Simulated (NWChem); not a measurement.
# One shape, several levels: IF (iodine monofluoride)

Wanted: a comparison of 6 runs (HF/def2-SVP, HF/def2-TZVP, PBE0/def2-SVP, BP86/def2-SVPD, PBE0/def2-TZVP, CCSD/def2-TZVP) of IF (iodine monofluoride). 

The results are computed with NWChem 7.3.0.

**What is known from experiment.**

Q: How long is the bond?
A: Microwave spectroscopy gives an equilibrium distance rₑ of 1.9097813 ± 0.0000038 Å, a compiled value [4] that compares directly with the minimum of a calculated potential curve. An older compiled length, 1.906 Å [5], is about 0.004 Å shorter and is best set aside.

Q: How strong is the bond?
A: Reference works give a dissociation energy of 66.2 kcal/mol [6] and an experimental bond energy of 67.0 kcal/mol [7]. The calculated well depth should lie higher than a dissociation energy from the ground vibrational level by the zero-point energy, roughly 0.9 kcal/mol. Leaving out spin-orbit coupling raises the calculated bond energy by a further 7 kcal/mol or so, mainly because the free iodine atom is then not stabilised.

Q: What is the enthalpy of formation?
A: For the gas formed from the elements, compiled values are −94.8 ± 3.8 kJ/mol at 298 K [2] and a standard value of −22.86 kcal/mol [1]; these agree within the stated uncertainty. At 0 K they are −92.9 ± 3.8 kJ/mol [2] and −22.192 ± 0.9 kcal/mol [3], which are nearly identical once converted.

Q: How much energy removes an electron?
A: The compiled first ionization energy is 10.62 eV, from experimental work of 1984 [2]. Spin-orbit splitting of the cation's ²Π ground state lowers the first threshold by roughly 0.3 eV relative to a calculation without it.

Sources

[1] a printed reference work, on standard formation enthalpies of inorganic substances
[2] a printed reference work, on gas-phase ionization energies and ion formation enthalpies
[3] a printed reference work, on enthalpies of formation of small gas molecules
[4] a printed reference work, on nuclear moments and diatomic microwave bond lengths
[5] a printed reference work, on bond force constants and lengths of diatomic molecules
[6] a printed reference work, on thermodynamic properties of gaseous interhalogen compounds
[7] a printed reference work, on polar covalence and bond energies of gaseous halides

The runs below aren't set against these values.

### Step 1. The system as given

IF: 2 atoms, total charge 0, spin state singlet. SMILES: `FI`. The bond length is the measured one.

Bond lengths: F1–I2 1.910 Å.

### Step 2. Energy and gradient at HF/def2-SVP (core potential) (run 1)

fi.nw reads:

```
start fi
title "FI"
memory stack 880 mb heap 220 mb global 1100 mb
charge 0

geometry units angstrom noautosym nocenter noautoz
  F      0.000000     0.000000     0.000000
  I      0.000000     0.000000     1.909759
end

basis "ao basis" spherical bse
  * library def2-SVP
end

ecp bse
  I library def2-SVP
end

scf
  nopen 0
  rhf
  thresh 1e-08
  maxiter 80
  noprint "final vectors analysis"
end

task scf gradient
```

Command:

```sh
$ nwchem fi.nw > fi.out
```

Output:

```text
[...]
  functions       =    40
[...]
  wavefunction    = RHF
[...]
         Total SCF energy =   -395.952046785625
      One-electron energy =   -780.694177967687
      Two-electron energy =    322.396630506358
 Nuclear repulsion energy =     62.345500675704
        Time for solution =      4.7s
[...]
                         RHF ENERGY GRADIENTS
    atom               coordinates                        gradient
                 x          y          z           x          y          z
   1 F       0.000000   0.000000   0.000000   -0.000000   0.000000   0.001451
   2 I       0.000000   0.000000   3.608921    0.000000  -0.000000  -0.001451
[...]
```

Wall time 6.3 s (1 thread of Intel Xeon Platinum 8375C at 2.90GHz (Ice Lake), shared host); peak memory 0.1 GiB.

### Step 3. Energy and forces at HF/def2-TZVP (core potential) (run 2)

mymol.nw reads:

```
start mymol
memory 2200 mb
geometry units angstrom noautosym nocenter noautoz
   F      0.000000     0.000000     0.000000
   I      0.000000     0.000000     1.909759
end
basis spherical bse
   F library def2-TZVP
   I library def2-TZVP
end
ecp bse
   I library def2-TZVP
end
scf
   singlet
   rhf
   thresh 1e-08
   maxiter 80
   noprint "final vectors analysis"
end
task scf gradient
```

Command:

```sh
$ nwchem mymol.nw > mymol.out
```

Output:

```text
[...]
  functions       =    81
[...]
  wavefunction    = RHF
[...]
         Total SCF energy =   -396.098947747985
      One-electron energy =   -780.841890679855
      Two-electron energy =    322.397442256166
 Nuclear repulsion energy =     62.345500675704
        Time for solution =     20.7s
[...]
                         RHF ENERGY GRADIENTS
    atom               coordinates                        gradient
                 x          y          z           x          y          z
   1 F       0.000000   0.000000   0.000000   -0.000000  -0.000000  -0.021925
   2 I       0.000000   0.000000   3.608921    0.000000   0.000000   0.021925
[...]
```

Run time: 29 s. Hardware: 1 thread of Intel Xeon Platinum 8375C at 2.90GHz (Ice Lake), shared host; peak memory 0.11 GiB.

Runs 3 to 5 aren't shown in full; the table further down has their settings and results.

### Step 4. A single-point energy at CCSD/def2-TZVP (core potential) (run 6)

m1.nw reads:

```
start m1
memory 2200 mb
geometry noautosym nocenter noautoz
  F        0.000000       0.000000       0.000000
  I        0.000000       0.000000       1.909759
end
basis "ao basis" spherical bse
  * library def2-TZVP
end
ecp bse
  I library def2-TZVP
end
scf
  thresh 1e-08
  maxiter 80
end
ccsd
  freeze core 5
  maxiter 60
end
task ccsd energy
```

Command:

```sh
$ nwchem m1.nw > m1.out
```

Output:

```text
[...]
  functions       =    81
[...]
  wavefunction    = RHF
[...]
         Total SCF energy =   -396.098947747985
      One-electron energy =   -780.841890679855
      Two-electron energy =    322.397442256166
 Nuclear repulsion energy =     62.345500675704
        Time for solution =     24.0s
[...]
 Total MP2 energy:           -396.844743625361900
[...]
             energy      energy      error      ampl     ampl      Block
                                                time     time      time
[...]
 Total CCSD energy:           -396.819459994113913
[...]
```

Wall time 2.4 min (1 thread of Intel Xeon Platinum 8375C at 2.90GHz (Ice Lake), shared host); peak memory 0.2 GiB.

### Step 5. The series

```tsv
run	level	core potential	iteration cap	energy (Eh)	dipole moment (D)	largest force (eV/Å)	wall time
1	HF/def2-SVP (core potential)	def2-SVP	80	-395.952047	2.73	0.075	6.3 s
2	HF/def2-TZVP (core potential)	def2-TZVP	80	-396.098948	2.37	1.127	29 s
3	PBE0/def2-SVP (core potential)	def2-SVP	100	-397.328056	2.15	0.836	8.4 s
4	BP86/def2-SVPD (core potential)	def2-SVPD	100	-397.566538	1.74	1.721	17 s
5	PBE0/def2-TZVP (core potential)	def2-TZVP	100	-397.474379	1.94	0.133	30 s
6	CCSD/def2-TZVP (core potential)	def2-TZVP	80	-396.819460	–	–	2.4 min
```

### Step 6. Results

| quantity | value |
| --- | --- |
| run 6: total energy | -396.81946 Eh |
| run 6: HOMO energy (Hartree–Fock orbitals) | -10.97 eV |
| run 6: LUMO energy (Hartree–Fock orbitals) | 0.13 eV |
| run 6: HOMO–LUMO gap (Hartree–Fock orbitals) | 11.10 eV |
| run 6: correlation energy (5 core orbitals frozen) | -720.5 mEh |

What this shows: Over runs 1, 2, 3, 4, 5 the dipole moment (its size) runs from 1.74 D (BP86/def2-SVPD) to 2.73 D (HF/def2-SVP). The two ends differ in method and basis. Over runs 3, 4, 5 the HOMO–LUMO gap runs from 2.25 eV (BP86/def2-SVPD) to 4.65 eV (PBE0/def2-SVP). Totals of different functionals can't be ranked against each other. All runs together took 3.9 min, the longest 2.4 min.
